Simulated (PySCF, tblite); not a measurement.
# C₃H₄: changes of charge, part 2 of 2

tblite 0.8.0 and PySCF 2.14.0. Atoms count from 0. Earlier steps stand in the parts before.

## 10. Geometry optimisation at PBE0-D3(BJ)/def2-SVP

This step treats C₃H₄+ (doublet), labelled `[CH]=[C+]C` (the label fixes atoms and charge, not where charge and spin sit).

Job settings and geometry (Å):

```
{"job": {"xc": "PBE0", "basis": "def2-SVP", "d3": "d3bj", "grid": 1, "kind": "geom"}, "charge": 1, "multiplicity": 2}
C      1.685864    -0.076069    -0.055339
C      0.462295    -0.020557     0.066077
C     -0.920953     0.043610     0.207568
H      2.741807    -0.121184    -0.162675
H     -1.401010     0.390553    -0.723906
H     -1.346971    -0.944379     0.452208
H     -1.207882     0.747513     1.007551
```

The program printed:

```text
step   0  E = -116.04911933  max force = 0.029961
step   1  E = -116.04469461  max force = 0.032246
step   2  E = -116.05089964  max force = 0.011349
step   3  E = -116.05175229  max force = 0.002272
step   4  E = -116.05180662  max force = 0.000729
step   5  E = -116.05181278  max force = 0.000270
optimisation converged
```

It took 9.3 s on 1 thread of Arm Neoverse V1, shared host.

The steps of the relaxation: (the energy doesn't fall at every step)

| step | energy from step 0 (eV) | largest force component (eV/Å) |
| --- | --- | --- |
| 0 | 0.0000 | 1.5407 |
| 1 | 0.1204 | 1.6582 |
| 2 | -0.0484 | 0.5836 |
| 3 | -0.0716 | 0.1168 |
| 4 | -0.0731 | 0.0375 |
| 5 | -0.0733 | 0.0139 |

Close pairs (by a distance rule), those that changed most:

| bond | before (Å) | after (Å) | change (Å) |
| --- | --- | --- | --- |
| C0–H3 | 1.062 | 1.088 | +0.025 |
| C0–C1 | 1.231 | 1.254 | +0.023 |
| C2–H4 | 1.104 | 1.122 | +0.018 |
| C1–C2 | 1.392 | 1.408 | +0.016 |
| C2–H6 | 1.104 | 1.105 | +0.002 |
| C2–H5 | 1.103 | 1.104 | +0.001 |

The next job starts from the end point, and lists it.

| at the end point | value |
| --- | --- |
| rotational constants (GHz, main isotopes) | 154.0, 8.593, 8.568 |
| ⟨S²⟩ | 0.753 |

## 11. Harmonic vibrations (C3H4+ (doublet), [CH]=[C+]C): PBE0-D3(BJ)/def2-SVP

Job settings and geometry (Å):

```
{"job": {"xc": "PBE0", "basis": "def2-SVP", "d3": "d3bj", "grid": 2, "kind": "hessian"}, "charge": 1, "multiplicity": 2}
C      1.702510    -0.096114    -0.010960
C      0.455901    -0.037923     0.111219
C     -0.945415     0.039758     0.222705
H      2.784230    -0.147801    -0.113523
H     -1.308249     0.444974    -0.758913
H     -1.416009    -0.951557     0.343406
H     -1.260202     0.777992     0.982887
```

The program printed:

```text
coarse grid: 5744 points
cycle   1  E = -116.0191283841  dE =  5.183e-01  |g| = 1.458e-01  |ddm| = 1.912e+00
cycle   2  E = -116.0236510027  dE = -4.523e-03  |g| = 1.234e-01  |ddm| = 3.653e-01
cycle   3  E = -116.0327372615  dE = -9.086e-03  |g| = 3.544e-02  |ddm| = 1.503e-01
cycle   4  E = -116.0333931263  dE = -6.559e-04  |g| = 1.312e-02  |ddm| = 3.896e-02
cycle   5  E = -116.0334714236  dE = -7.830e-05  |g| = 6.073e-03  |ddm| = 1.443e-02
cycle   6  E = -116.0334947117  dE = -2.329e-05  |g| = 2.386e-03  |ddm| = 7.199e-03
cycle   7  E = -116.0334997710  dE = -5.059e-06  |g| = 6.251e-04  |ddm| = 3.278e-03
final grid: 55112 points
cycle   8  E = -116.0518280736  dE = -1.066e-05  |g| = 2.492e-03  |ddm| = 8.504e-03
cycle   9  E = -116.0518287517  dE = -6.780e-07  |g| = 2.422e-03  |ddm| = 4.352e-03
cycle  10  E = -116.0518317178  dE = -2.966e-06  |g| = 5.465e-04  |ddm| = 2.122e-03
cycle  11  E = -116.0518319215  dE = -2.037e-07  |g| = 1.934e-04  |ddm| = 5.719e-04
cycle  12  E = -116.0518320202  dE = -9.864e-08  |g| = 1.474e-04  |ddm| = 5.337e-04
cycle  13  E = -116.0518320788  dE = -5.868e-08  |g| = 4.720e-05  |ddm| = 5.374e-04
cycle  14  E = -116.0518320872  dE = -8.341e-09  |g| = 9.717e-06  |ddm| = 2.670e-04
cycle  15  E = -116.0518320875  dE = -3.567e-10  |g| = 5.407e-06  |ddm| = 3.375e-05
cycle  16  E = -116.0518320878  dE = -2.844e-10  |g| = 4.703e-06  |ddm| = 2.887e-05
cycle  17  E = -116.0518320882  dE = -3.611e-10  |g| = 4.407e-06  |ddm| = 3.908e-05
cycle  18  E = -116.0518320891  dE = -8.939e-10  |g| = 3.740e-06  |ddm| = 1.084e-04
cycle  19  E = -116.0518320909  dE = -1.870e-09  |g| = 1.456e-06  |ddm| = 3.757e-04
cycle  20  E = -116.0518320912  dE = -2.159e-10  |g| = 5.943e-07  |ddm| = 1.551e-04
cycle  21  E = -116.0518320912  dE = -4.917e-12  |g| = 2.028e-07  |ddm| = 2.312e-05
converged SCF energy = -116.0518320912

mode    cm-1
  1     230.6
  2     341.9
  3     448.7
  4     657.1
  5     702.0
  6     845.2
  7    1004.5
  8    1179.3
  9    1242.2
 10    1393.2
 11    2111.3
 12    2905.9
 13    3059.3
 14    3100.9
 15    3366.0
ZPE 135.107  H(298)-E 149.054  G(298)-E 68.983 kJ/mol  S 268.56 J/(mol K)
```

Run time: 40 s. Hardware: 1 thread of Arm Neoverse V1, shared host; peak memory 0.98 GiB.

Zero-point energy 135.11 kJ/mol (xTB gave 126.33).

## 12. Single point (C₃H₄): wB97X-D3(BJ)/ma-def2-TZVP

Geometry: PBE0-D3(BJ)/def2-SVP, that of another charge or spin state.

Settings changed since step 11:

```diff
@@ -1,2 +1,2 @@
-{"job": {"xc": "PBE0", "basis": "def2-SVP", "d3": "d3bj", "grid": 2, "kind": "hessian"}, "charge": 1, "multiplicity": 2}
+{"job": {"kind": "sp", "xc": "wB97X", "basis": "ma-def2-TZVP", "d3": "d3bj", "grid": 2}, "charge": 0, "multiplicity": 1}
 C      1.702510    -0.096114    -0.010960
```

The program printed:

```text
coarse grid: 5744 points
cycle   1  E = -116.7367264418  dE =  2.436e-01  |g| = 2.306e-01  |ddm| = 2.055e+00
cycle   2  E = -116.7489214019  dE = -1.219e-02  |g| = 1.335e-01  |ddm| = 4.917e-01
cycle   3  E = -116.7525880047  dE = -3.667e-03  |g| = 5.566e-02  |ddm| = 1.526e-01
cycle   4  E = -116.7532341826  dE = -6.462e-04  |g| = 2.383e-02  |ddm| = 4.822e-02
cycle   5  E = -116.7533717437  dE = -1.376e-04  |g| = 2.365e-03  |ddm| = 2.972e-02
cycle   6  E = -116.7533735022  dE = -1.758e-06  |g| = 6.735e-04  |ddm| = 7.315e-03
final grid: 55112 points
cycle   7  E = -116.7441598665  dE = -1.879e-05  |g| = 1.349e-03  |ddm| = 9.412e-02
cycle   8  E = -116.7441602144  dE = -3.479e-07  |g| = 6.245e-04  |ddm| = 4.729e-03
cycle   9  E = -116.7441602916  dE = -7.717e-08  |g| = 2.210e-04  |ddm| = 1.320e-03
cycle  10  E = -116.7441603000  dE = -8.443e-09  |g| = 1.418e-04  |ddm| = 3.036e-04
cycle  11  E = -116.7441603048  dE = -4.794e-09  |g| = 1.332e-05  |ddm| = 1.181e-04
converged SCF energy = -116.7441603048
```

Run time: 2.1 s. Hardware: 1 thread of Arm Neoverse V1, shared host; peak memory 0.5 GiB.

## 13. Single point (C3H4+ (doublet), [CH]=[C+]C): wB97X-D3(BJ)/ma-def2-TZVP

Geometry: PBE0-D3(BJ)/def2-SVP.

Settings changed since step 12:

```diff
@@ -1,2 +1,2 @@
-{"job": {"kind": "sp", "xc": "wB97X", "basis": "ma-def2-TZVP", "d3": "d3bj", "grid": 2}, "charge": 0, "multiplicity": 1}
+{"job": {"kind": "sp", "xc": "wB97X", "basis": "ma-def2-TZVP", "d3": "d3bj", "grid": 2}, "charge": 1, "multiplicity": 2}
 C      1.702510    -0.096114    -0.010960
```

The program printed:

```text
final grid: 55112 points
cycle   1  E = -116.3658004142  dE = -3.642e-02  |g| = 1.489e-01  |ddm| = 4.857e-01
cycle   2  E = -116.3737012060  dE = -7.901e-03  |g| = 8.443e-02  |ddm| = 2.759e-01
cycle   3  E = -116.3772871262  dE = -3.586e-03  |g| = 9.120e-03  |ddm| = 8.780e-02
cycle   4  E = -116.3773626397  dE = -7.551e-05  |g| = 4.090e-03  |ddm| = 1.047e-02
cycle   5  E = -116.3773927167  dE = -3.008e-05  |g| = 1.332e-03  |ddm| = 8.645e-03
cycle   6  E = -116.3773984455  dE = -5.729e-06  |g| = 9.314e-04  |ddm| = 3.201e-03
cycle   7  E = -116.3773999973  dE = -1.552e-06  |g| = 3.600e-04  |ddm| = 2.110e-03
cycle   8  E = -116.3774003609  dE = -3.636e-07  |g| = 1.618e-04  |ddm| = 8.496e-04
cycle   9  E = -116.3774004687  dE = -1.078e-07  |g| = 8.740e-05  |ddm| = 4.399e-04
cycle  10  E = -116.3774005055  dE = -3.680e-08  |g| = 3.882e-05  |ddm| = 3.045e-04
cycle  11  E = -116.3774005131  dE = -7.538e-09  |g| = 1.318e-05  |ddm| = 1.538e-04
converged SCF energy = -116.3774005131
```

Run time: 5 s. Hardware: 1 thread of Arm Neoverse V1, shared host; peak memory 0.51 GiB.

## 14. Single point (C₃H₄): wB97X-D3(BJ)/ma-def2-TZVP in dimethylsulfoxide

Geometry: PBE0-D3(BJ)/def2-SVP.

Job settings and geometry (Å):

```
{"job": {"kind": "sp", "xc": "wB97X", "basis": "ma-def2-TZVP", "d3": "d3bj", "grid": 2, "solvent": "dimethylsulfoxide"}, "charge": 0, "multiplicity": 1}
C      1.702203    -0.080405    -0.043925
C      0.498476    -0.022530     0.072616
C     -0.946302     0.046852     0.212493
H      2.770066    -0.131408    -0.147240
H     -1.417693     0.392207    -0.720733
H     -1.367507    -0.940339     0.458361
H     -1.232760     0.745302     1.014068
```

The program printed:

```text
final grid: 55112 points
cycle   1  E = -116.7589720008  dE = -4.987e-04  |g| = 1.143e-02  |ddm| = 2.021e-01
cycle   2  E = -116.7590233909  dE = -5.139e-05  |g| = 6.050e-03  |ddm| = 5.447e-02
cycle   3  E = -116.7590340381  dE = -1.065e-05  |g| = 2.338e-03  |ddm| = 9.919e-03
cycle   4  E = -116.7590361179  dE = -2.080e-06  |g| = 1.323e-03  |ddm| = 8.237e-03
cycle   5  E = -116.7590366623  dE = -5.444e-07  |g| = 1.506e-04  |ddm| = 2.306e-03
cycle   6  E = -116.7590366721  dE = -9.826e-09  |g| = 4.822e-05  |ddm| = 5.767e-04
converged SCF energy = -116.7590366721
```

Wall time 2.1 s (1 thread of Arm Neoverse V1, shared host); peak memory 0.51 GiB.

## 15. Single point (C3H4+ (doublet), [CH]=[C+]C): wB97X-D3(BJ)/ma-def2-TZVP in dimethylsulfoxide

Geometry: PBE0-D3(BJ)/def2-SVP.

Job settings and geometry (Å):

```
{"job": {"kind": "sp", "xc": "wB97X", "basis": "ma-def2-TZVP", "d3": "d3bj", "grid": 2, "solvent": "dimethylsulfoxide"}, "charge": 1, "multiplicity": 2}
C      1.702510    -0.096114    -0.010960
C      0.455901    -0.037923     0.111219
C     -0.945415     0.039758     0.222705
H      2.784230    -0.147801    -0.113523
H     -1.308249     0.444974    -0.758913
H     -1.416009    -0.951557     0.343406
H     -1.260202     0.777992     0.982887
```

The program printed:

```text
final grid: 55112 points
cycle   1  E = -116.4775792754  dE = -1.690e-04  |g| = 4.272e-03  |ddm| = 1.656e-01
cycle   2  E = -116.4775902072  dE = -1.093e-05  |g| = 3.045e-03  |ddm| = 3.711e-02
cycle   3  E = -116.4775947210  dE = -4.514e-06  |g| = 8.306e-04  |ddm| = 4.680e-03
cycle   4  E = -116.4775953469  dE = -6.259e-07  |g| = 1.718e-04  |ddm| = 5.112e-03
cycle   5  E = -116.4775953926  dE = -4.567e-08  |g| = 7.322e-05  |ddm| = 4.693e-04
cycle   6  E = -116.4775954105  dE = -1.798e-08  |g| = 4.464e-05  |ddm| = 2.191e-04
cycle   7  E = -116.4775954164  dE = -5.840e-09  |g| = 1.544e-05  |ddm| = 1.340e-04
converged SCF energy = -116.4775954164
```

Run time: 3.7 s. Hardware: 1 thread of Arm Neoverse V1, shared host; peak memory 0.51 GiB.

## 16. Changes of charge: wB97X-D3(BJ)/ma-def2-TZVP

This step combines the energies above: geometries from PBE0-D3(BJ)/def2-SVP, zero-point and thermal terms from PBE0-D3(BJ)/def2-SVP.

Job settings and geometry (Å):

```
{"job": {"kind": "rx", "dirs": [1], "geom": {"xc": "PBE0", "basis": "def2-SVP", "d3": "d3bj", "grid": 1}, "hess": 1, "level": {"xc": "wB97X", "basis": "ma-def2-TZVP", "d3": "d3bj", "solvents": ["dimethylsulfoxide"]}}, "charge": 0, "multiplicity": 1}
C      1.702203    -0.080405    -0.043925
C      0.498476    -0.022530     0.072616
C     -0.946302     0.046852     0.212493
H      2.770066    -0.131408    -0.147240
H     -1.417693     0.392207    -0.720733
H     -1.367507    -0.940339     0.458361
H     -1.232760     0.745302     1.014068
```

Output (the driver's rows laid out field by field):

```text
ionisation and electron attachment, wB97X-D3(BJ)/ma-def2-TZVP // PBE0-D3(BJ)/def2-SVP

row 1
  change                  oxidation
  charge                  1
  multiplicity            2
  vertical_ev             10.3282
  vertical_s2             0.752
  formula                 C3H4
  smiles                  [CH]=[C+]C
  kept                    yes
  pieces                  1
  point_group             Cs
  adiabatic_electronic_ev 10.2382
  adiabatic_ev            10.1187
  free_energy_ev          10.0634
  s2                      0.753
  bonds_moved             1 2 1.453 1.408; 0 1 1.211 1.254; 2 4 1.101 1.122; 0 3 1.074 1.088
  spin_on                 0 C 0.582; 1 C 0.33
  charge_moved            0 C 0.353; 1 C 0.309; 4 H 0.102; 3 H 0.095
  vertical_back_ev        9.98
  relaxation_parent_ev    0.2582
  relaxation_ion_ev       0.09
  reorganisation_ev       0.3482
  solution                solvent dimethylsulfoxide, absolute_potential_v 7.4836, solvation_parent_kj -14.15, solvation_ion_kj -263.06
```

It took 91 s on 1 thread of Arm Neoverse V1, shared host; peak memory 0.51 GiB.

Energy taken up on oxidation, or given off on reduction (eV; adiabatic with zero-point energy):

| change | product | vertical | adiabatic | free energy | reorganisation | ⟨S²⟩ |
| --- | --- | --- | --- | --- | --- | --- |
| oxidation (multiplicity 2) | [CH]=[C+]C | 10.33 | 10.12 | 10.06 | 0.35 | 0.75 |

On oxidation to multiplicity 2 charge changes most on C0 (+0.35 e), C1 (+0.31 e), H4 (+0.10 e); the spin sits on C0 (0.58), C1 (0.33); the bond C1–C2 goes from 1.453 to 1.408 Å; the absolute potential is 7.48 V in dimethylsulfoxide.

## 17. Summary of results

This closing draws on all 2 parts.

```
                                     quantity                                  value
    strongest single infrared mode (GFN2-xTB)                   3004 cm⁻¹, 25 km/mol
                 zero-point energy (GFN2-xTB)                          34.3 kcal/mol
                                  point group                                    C3v
         rotational constants (main isotopes)                 158.27, 8.54, 8.54 GHz
ionisation energy (wB97X-D3(BJ)/ma-def2-TZVP)  vertical 10.33 eV, adiabatic 10.12 eV
```

**Reading.** All 15 modes are real, so the xTB geometry is a minimum. GFN2-xTB is a fitted tight-binding method: band positions and strengths are rough. Its intensities can rank the bands wrongly. The optimisation took 2 steps and gained 0.037 eV; among the close pairs (by a distance rule), C0–H3 changed most, from 1.049 to 1.074 Å (PBE0/def2-SVP). At wB97X-D3(BJ)/ma-def2-TZVP, relaxation with the zero-point term after oxidation moves the energy taken up from 10.33 eV (vertical) to 10.12 eV (adiabatic, with zero-point energy).

Measured adiabatic value: 10.36 eV (a printed reference work, data compilation); the calculated adiabatic value at wB97X-D3(BJ)/ma-def2-TZVP, 10.12 eV, differs by -0.24 eV.
